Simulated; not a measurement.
# Fe (bcc): which electronic and magnetic state is lowest, part 2 of 2

Which start takes Fe (bcc) lowest in energy?

DFT PBEsol, scalar-relativistic, plane waves, PAW. The steps go on from the part before.

## 4. Antiferromagnetic, doubled cell, propagation vector (1/2, 1/2, 1/2)

input.yaml reads:

```yaml
crystal:
  lattice:
    - [0.0, 2.8700039254, 0.0]
    - [2.8700039254, 0.0, 0.0]
    - [2.8700039254, 2.8700039254, -2.8700039254]
  atoms:
    - { symbol: Fe, position: [0.0, 0.0, 0.0], spin: 2.5 }
    - { symbol: Fe, position: [0.0, 0.0, 0.5], spin: -2.5 }
basis:
  ecutwfc: 420
  ecutrho_ratio: 4
kpoints:
  mp_grid: { grid: [16, 16, 8] }
hamiltonian:
  xc: pbesol
scf:
  occupations: { method: gaussian, width: 0.05 }
output:
  forces: true
  stress: true
  eigenvalues: true
  populations: true
magnetization:
  spin_polarized: true
```

On the command line:

```
$ dft run input.yaml --threads 4 --pin off --max-ram 9216MiB --backend cpu --events-out ev --progress --plain --runs-dir out
```

The log of the run (excerpt; [...] marks lines left out):

```text
Warning: RAYON_NUM_THREADS=4 ignored (pool sized by the plan → 4); use --threads N
[...]
Pseudopotentials: kind: paw
Pseudopotential: Fe, paw, valence charge 16, recommended cutoff 420 eV (normal), Fe.paw
Functional definition: PBEsol
[...]
Crystal: 2 atoms, lattice volume = 23.640 Å³
Basis set: ecut = 420 eV, 461 PW (Γ), exchange–correlation on 40×40×72 points (8 copies of the dense FFT grid, shifted against one another)
Bands: 23, of which v1, the nominal top of the filled ones, is band 16 counted from 1 (15 counted from 0)
Symmetry: 48 space group operations
Space group: Pm-3m (ITA 221), of the structure as read, at distance tolerance 2.9e-5 Å
Magnetic group: BNS 221.97 (UNI 1599), of the structure as read, at distance tolerance 2.9e-5 Å
k-points: 85 of 2048
[...]
Starting moments: Σ|m| = 5 μB on 2 of 2 sites
Starting magnetic order: antiferromagnet; a translation exchanges its spin sublattices: spin-degenerate at every k-point
[...]
WARN: an SCF from ferromagnetic starting moments (-2.50, -2.50 Bohr magnetons, atom by atom) was not made, by what the run has read of turns of its moments that order reads lower: the deck asks for what bars it, or types moments that do (magnetization.spin_polarized, in the input [...]
SCF converged after 11 iterations
Magnetization: 0.0000 μB (16.0000 up, 16.0000 down)
Absolute magnetization: 3.4168 μB (∫|ρ↑−ρ↓|, with the PAW one-centre terms)
Spin contamination: 1.4550 ħ² per cell (⟨S²⟩ above its minimum at these occupations)
Per-site moments (μB) at R_I (Å): [(1.6450857829332601, 1.0252672271974517), (-1.6450857829332601, 1.0252672271974517)]
Free energy (F): -8896.687320 eV
[...]
E sigma→0 (E₀):  -8896.684535 eV
Entropy (-TS):   -0.005569 eV (-2.785 meV/atom)
Fermi energy:    17.751346 eV
[...]
--- Forces (eV/Å), atoms counted from 1 ---
  atom   1  Fe    -0.00000000     0.00000000     0.00000000
  atom   2  Fe     0.00000000    -0.00000000     0.00000000
[...]
--- Stress (GPa, compression-positive) ---
      -20.180854       0.000000       0.000000
       -0.000000     -20.180854       0.000000
       -0.000000       0.000000     -20.180854
  P = ⅓ Tr σ = -20.1809 GPa (-201.809 kbar)
--- Band table (eV; the first three rows and the last of 170) ---
[... band rows left out ...]
[...]
--- Löwdin populations: 2 sites ---
  site symbol       q [e]    m [muB]
     0     Fe     15.7806     1.6793
     1     Fe     15.7806    -1.6793
  spilling = 0.013712 (of n_electrons = 32.000000)
```

Caution: the run may have ended on a state that is not the lowest.

It took 29 s on 4 threads of Intel Xeon at 2.50GHz (Skylake/Cascade Lake), shared host; peak memory 0.61 GiB.

This gives: volume 11.820 Å³/atom, pressure -20.18 GPa, a metal on this mesh, moments in the atoms' spheres Fe 1.65, -1.65 μB.

Spin moments on the atoms, as numbers (put along z; the direction is arbitrary without spin–orbit coupling):

```
atom  x (μB)  y (μB)  z (μB)
 Fe1    0.00    0.00    1.65
 Fe2    0.00    0.00   -1.65
```

## 5. Small parallel starting moments

input.yaml reads:

```yaml
crystal:
  lattice:
    - [-1.4350019627, 1.4350019627, 1.4350019627]
    - [1.4350019627, -1.4350019627, 1.4350019627]
    - [1.4350019627, 1.4350019627, -1.4350019627]
  atoms:
    - { symbol: Fe, position: [0.0, 0.0, 0.0], spin: 0.5 }
basis:
  ecutwfc: 420
  ecutrho_ratio: 4
kpoints:
  mp_grid: { grid: [16, 16, 16] }
hamiltonian:
  xc: pbesol
scf:
  occupations: { method: gaussian, width: 0.05 }
output:
  forces: true
  stress: true
  eigenvalues: true
  populations: true
magnetization:
  spin_polarized: true
```

On the command line:

```
$ dft run input.yaml --threads 4 --pin off --max-ram 9216MiB --backend cpu --events-out ev --progress --plain --runs-dir out
```

The log of the run (excerpt; [...] marks lines left out):

```text
Warning: RAYON_NUM_THREADS=4 ignored (pool sized by the plan → 4); use --threads N
[...]
[... 3 set-up lines as earlier in the session ...]
[...]
Crystal: 1 atoms, lattice volume = 11.820 Å³
Basis set: ecut = 420 eV, 225 PW (Γ), exchange–correlation on 36×36×36 points (8 copies of the dense FFT grid, shifted against one another)
Bands: 13, of which v1, the nominal top of the filled ones, is band 8 counted from 1 (7 counted from 0)
[... 2 set-up lines as earlier in the session ...]
Magnetic group: BNS 229.140 (UNI 1642), of the structure as read, at distance tolerance 2.3e-5 Å
k-points: 145 of 4096
[...]
Starting moments: Σ|m| = 0.5 μB on 1 of 1 site
[...]
Absolute magnetization: 2.3752 μB (∫|ρ↑−ρ↓|, with the PAW one-centre terms)
Spin contamination: 0.0365 ħ² per cell (⟨S²⟩ above its minimum at these occupations)
Per-site moments (μB) at R_I (Å): [(2.311002014584543, 1.0252672271974517)]
Free energy (F): -4448.794054 eV
[...]
E sigma→0 (E₀):  -4448.793523 eV
Entropy (-TS):   -0.001062 eV (-1.062 meV/atom)
Fermi energy:    17.480502 eV
[...]
--- Forces (eV/Å), atoms counted from 1 ---
  atom   1  Fe    -0.00000000     0.00000000     0.00000000
[...]
--- Stress (GPa, compression-positive) ---
      -15.288227      -0.000000       0.000000
        0.000000     -15.288227       0.000000
       -0.000000       0.000000     -15.288227
  P = ⅓ Tr σ = -15.2882 GPa (-152.882 kbar)
--- Band table (eV; the first three rows and the last of 290) ---
  k-point 0 ↑: bands = ["-70.2691", "-36.2217", "-36.2217", "-36.2217", "9.1100", "15.2315", "15.2315", "15.2315", "16.4399", "16.4399", "41.4085", "41.4085", "41.4085"]
[...]
--- Löwdin populations: 1 site ---
  site symbol       q [e]    m [muB]
     0     Fe     15.7758     2.3369
  spilling = 0.014015 (of n_electrons = 16.000000)
```

Run time: 6 s. Hardware: 4 threads of Intel Xeon at 2.50GHz (Skylake/Cascade Lake), shared host; peak memory 0.34 GiB.

In short: volume 11.820 Å³/atom, pressure -15.29 GPa, no gap, moments in the atoms' spheres Fe 2.31 μB.


## 6. The magnetic starts side by side

Energies have the smearing extrapolated to zero.

| start | from the base state (meV/atom) | gap (eV) | pressure (GPa) | moments in spheres (μB) |
| --- | --- | --- | --- | --- |
| ferromagnetic | 0.0 | metal | -15.29 | Fe 2.31 |
| no spin polarisation | 551.9 | metal | -33.17 | none |
| antiferromagnetic, doubled cell, propagation vector (0, 0, 1/2) | 217.8 | metal | -17.10 | Fe 2.06, -2.06 |
| antiferromagnetic, doubled cell, propagation vector (1/2, 1/2, 1/2) | 451.3 | metal | -20.18 | Fe 1.65, -1.65 |
| small parallel starting moments | 0.0 | metal | -15.29 | Fe 2.31 |

Propagation vectors are in units of the typed cell's reciprocal vectors.

## 7. Results

This closing draws on all 2 parts.

| quantity | value |
| --- | --- |
| lowest magnetic start | ferromagnetic |
| next in this table | 217.8 meV/atom higher |

The lowest state comes from the start «ferromagnetic», matched within 0.3 meV/atom by «small parallel starting moments»; the next lies 217.8 meV/atom higher. At this cell, forbidding spin polarisation costs 552 meV/atom. Only a few orders and starts were tried, so a lower state isn't excluded.
